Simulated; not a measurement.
# Cl2 (chlorine): CCSDT/STO-3G

What is the vertical electron affinity of Cl2 (chlorine) at CCSDT/STO-3G? 

Program for the calculation: unnamed code.

21 further runs of the same task are left out: 3 that didn't finish, 18 set aside as unsound or not needed.

**What is known from experiment.**

Molecular chlorine, $\mathrm{Cl_2}$: measured properties

Chlorine is a diatomic gas under ordinary conditions. The values below are compiled ones from reference works and describe the gaseous molecule.

Spectroscopy gives an equilibrium bond length of $0.1989\ \mathrm{nm}$ [7]. Another compilation has $1.99\ \text{Å}$ [2], and an old value from band spectra is $1.98\ \text{Å}$ [8]. The harmonic constant of the stretching vibration is listed as $559.7\ \mathrm{cm^{-1}}$ [2]. An older spectroscopic value of $564.9\ \mathrm{cm^{-1}}$ [7] is doubtful, since it lies above the usual harmonic constant of about $560\ \mathrm{cm^{-1}}$, and the observed fundamental is lower still.

The spectroscopic dissociation energy $D_0$ is $2.481\ \mathrm{eV}$ [7]. The bond dissociation energy at $298\ \mathrm{K}$, from thermochemical data, is $58.2\ \mathrm{kcal/mol}$ [5], or about $2.5\ \mathrm{eV}$; the same figure is also tabulated simply as the bond energy [6]. The value at $298\ \mathrm{K}$ is expected to exceed $D_0$ by about $0.04\ \mathrm{eV}$, because it includes the thermal enthalpy of the atoms and the molecule. A static calculation without spin-orbit coupling should give a well deeper than $D_0$ by roughly $0.1\ \mathrm{eV}$, about one third of it from zero-point energy and the rest from the spin-orbit lowering of the two free atoms.

The first ionization energy is given as $11.48 \pm 0.01\ \mathrm{eV}$ [1] and as $11.50\ \mathrm{eV}$ [2]. For the electron affinity there are two older values, $2.44\ \mathrm{eV}$ [13] and $2.5\ \mathrm{eV}$ [12]. Both are close to the accepted adiabatic affinity of about $2.4\ \mathrm{eV}$; the vertical affinity is much smaller, as the bond lengthens considerably in the anion.

The mean polarizability volume is $4.50\ \text{Å}^3$ from molar refraction [11]. Other compiled values are $4.6 \times 10^{-30}\ \mathrm{m^3}$ [10] and an older $46.1 \times 10^{-25}\ \mathrm{cm^3}$ [9], which agree with each other at about $4.6\ \text{Å}^3$.

The molar heat capacity of the gas at constant pressure is $34.13\ \mathrm{J\,K^{-1}\,mol^{-1}}$ at $288.15\ \mathrm{K}$ and $1\ \mathrm{atm}$ [4]. At constant volume it is $6.01\ \mathrm{cal\,K^{-1}\,mol^{-1}}$ at room temperature [3], slightly below the usual value of roughly $6.1$ in the same unit.

Sources

[1] a printed reference work, on ionization potentials of molecular species
[2] a printed reference work, on atomic polarizabilities and spectroscopic constants of diatomic molecules
[3] a printed reference work, on kinetic theory and specific heats of gases
[4] a printed reference work, on heat capacities of gases and energy equipartition
[5] a printed reference work, on bond dissociation energies of gaseous molecules
[6] a printed reference work, on lone pairs, electronegativity and diatomic bond energies
[7] a printed reference work, on molecular spectroscopy data for small molecules
[8] a printed reference work, on interatomic potentials and constants of diatomic molecules
[9] a printed reference work, on high-pressure gas chromatography with supercritical mobile phases
[10] a printed reference work, on induced dipole interactions and molecular polarizabilities
[11] a printed reference work, on dipole moments and polarizabilities of small molecules
[12] a printed reference work, on ionization and excitation processes in gas plasmas
[13] a printed reference work, on molecular dipole moments, polarizabilities and electron affinities

This is context; the session makes no direct comparison.

### 1 The system as given

Cl2 has 2 atoms, charge 0, and is taken as a singlet. As SMILES, `ClCl`. The coordinates come from a GFN2-xTB relaxation.

Bond lengths: Cl1–Cl2 2.016 Å.

### 2 A single-point energy at CCSDT/STO-3G

Input file molecule.yaml:

```yaml
crystal:
  periodic: [false, false, false]
  atoms:
    - {symbol: Cl, position_ang: [0.859850, -0.286310, 0.440860]}
    - {symbol: Cl, position_ang: [-0.859850, 0.286310, -0.440860]}
basis:
  gaussian: {orbitals: STO-3G}
correlation: {method: ccsdt, frozen_orbitals: {Cl: 5}}
accuracy: high
scf: {omitted_lower_state_checks: [cluster_reference, increment]}
```

Started as:

```console
$ dft run molecule.yaml --threads 1 --pin off --max-ram 2610MiB --events-out events.jsonl --progress --plain --runs-dir runs
```

What it wrote (excerpt; [...] marks lines left out):

```text
Warning: RAYON_NUM_THREADS=1 ignored (pool sized by the plan → 1); use --threads N
Functional definition: HF
  name "HF"
[...]
297 factors; integrals over basis functions are off by at most 2.5e-8 eV
[...]
mean field -24738.24736654 eV, -909.1138225342 hartree, gradient 1.2e-8 eV, S^2 0.000000; 0 other end points of the search recorded, 0 dependent functions left out
10 core orbitals not correlated: weight in the atoms' cores, before any rotation towards them, 1.000 or more for the frozen orbitals, at most 0.000 for the correlated occupied ones
reference -24738.24736654 eV, -909.1138225342 hartree; 7, 7 occupied and 1, 1 virtual orbitals, 297 factors
second order -0.52618640 eV of doubles, -0.00000000 eV of singles
cycle   1  -0.68808976 eV  change   -1.6e-1 eV  update   4.2e-2
[...]
cycle  20  -0.79364769 eV  change  -4.2e-10 eV  update  3.7e-10
Total energy: -24739.04101423 eV, -909.1429885488 hartree
Checks for a lower state left out: cluster_reference, increment
```

It took 0.12 s on 1 thread of Arm Neoverse V2, shared host.

### 3 The doublet anion at the same level

Input file molecule.yaml:

```yaml
crystal:
  periodic: [false, false, false]
  atoms:
    - symbol: Cl
      position_ang: [0.859850, -0.286310, 0.440860]
    - symbol: Cl
      position_ang: [-0.859850, 0.286310, -0.440860]
basis:
  gaussian: {orbitals: STO-3G}
total_charge: -1
magnetization: {spin_polarized: true, initial_magnetization: 1}
correlation: {method: ccsdt, frozen_orbitals: {Cl: 5}}
accuracy: high
scf: {omitted_lower_state_checks: [cluster_reference, increment]}
```

Started as:

```console
$ dft run molecule.yaml --threads 1 --pin off --max-ram 2610MiB --events-out events.jsonl --progress --plain --runs-dir runs
```

What it wrote (excerpt; [...] marks lines left out):

```text
Warning: RAYON_NUM_THREADS=1 ignored (pool sized by the plan → 1); use --threads N
[... 2 set-up lines as earlier in the session ...]
[...]
297 factors; integrals over basis functions are off by at most 2.5e-8 eV
[...]
mean field -24734.97908336 eV, -908.9937153425 hartree, gradient 2.2e-8 eV, S^2 0.750000; 0 other end points of the search recorded, 0 dependent functions left out
10 core orbitals not correlated: weight in the atoms' cores, before any rotation towards them, 1.000 or more for the frozen orbitals, at most 0.000 for the correlated occupied ones
reference -24734.97908336 eV, -908.9937153425 hartree; 8, 7 occupied and 0, 1 virtual orbitals, 297 factors
second order 0.00000000 eV of doubles, -0.00000000 eV of singles
cycle   1  -0.00000000 eV  change  -2.4e-21 eV  update  4.8e-12
cycle   2  -0.00000000 eV  change  -7.1e-22 eV  update  1.4e-12
Total energy: -24734.97908336 eV, -908.9937153425 hartree
Checks for a lower state left out: cluster_reference, increment
```

Run time: 0.18 s. Hardware: 1 thread of Arm Neoverse V2, shared host.

### 4 Outcome

At CCSDT/STO-3G, 10 core orbitals frozen:

| quantity | value |
| --- | --- |
| singlet Cl2: total energy | -909.14299 Eh |
| singlet Cl2: correlation energy (10 core orbitals frozen) | -29.2 mEh |
| singlet Cl2: T1 diagnostic | 0.004 |
| doublet anion: total energy | -908.99372 Eh |
| doublet anion: correlation energy (10 core orbitals frozen) | 0.0 mEh |
| doublet anion: ⟨S²⟩ of the reference determinant | 0.750 |
| doublet anion: T1 diagnostic | 0.000 |
| vertical electron affinity (to the doublet anion) | -4.062 eV |

What this shows: The anion lies 4.06 eV (392 kJ/mol) above the neutral: the electron isn't bound at this level, and such a value depends on the basis. Without diffuse functions anions come out too high. In a minimal basis such a difference can be off by several eV, whatever the method.
